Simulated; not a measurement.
# Cs: a relaxation

Method: DFT r2SCAN, scalar-relativistic, plane waves, PAW.

**1. The starting structure**

Symmetry: Im-3m, No. 229, cubic system. The conventional cell has a = 6.045 Å, b = 6.045 Å, c = 6.045 Å, α = 90.00°, β = 90.00°, γ = 90.00°.

Structure file:

```
CELL_PARAMETERS angstrom
-3.02250 3.02250 3.02250
3.02250 -3.02250 3.02250
3.02250 3.02250 -3.02250
ATOMIC_POSITIONS crystal
Cs 0.00000 0.00000 0.00000
```

Source of the structure: the Crystallography Open Database.

(A quick probe on a coarse mesh, which set the mesh and smearing, is not shown.)

**3. Full relaxation**

Contents of input.yaml:

```yaml
crystal:
  lattice:
    - [-3.0225, 3.0225, 3.0225]
    - [3.0225, -3.0225, 3.0225]
    - [3.0225, 3.0225, -3.0225]
  atoms:
    - { symbol: Cs, position: [0.0, 0.0, 0.0] }
basis:
  ecutwfc: 500
kpoints:
  mp_grid: { grid: [10, 10, 10] }
hamiltonian:
  xc: r2scan
scf:
  occupations: { method: gaussian, width: 0.1 }
output:
  forces: true
  stress: true
  eigenvalues: true
  write_density: true
  write_potential: true
  elf: true
  volumetric_format: npy
relax:
  adjacent_minimum: "off"
  f_tol: 0.005
  max_steps: 80
  cell: { stress_tol: 0.05 }
```

Command:

```sh
$ dft run input.yaml --threads 1 --pin off --max-ram 3072MiB --backend cpu --events-out ev --progress --plain --runs-dir out
```

What time and memory should one allow on 1 thread of an x86-64 CPU, shared host?

About 21 s, with a peak of 0.71 GiB.
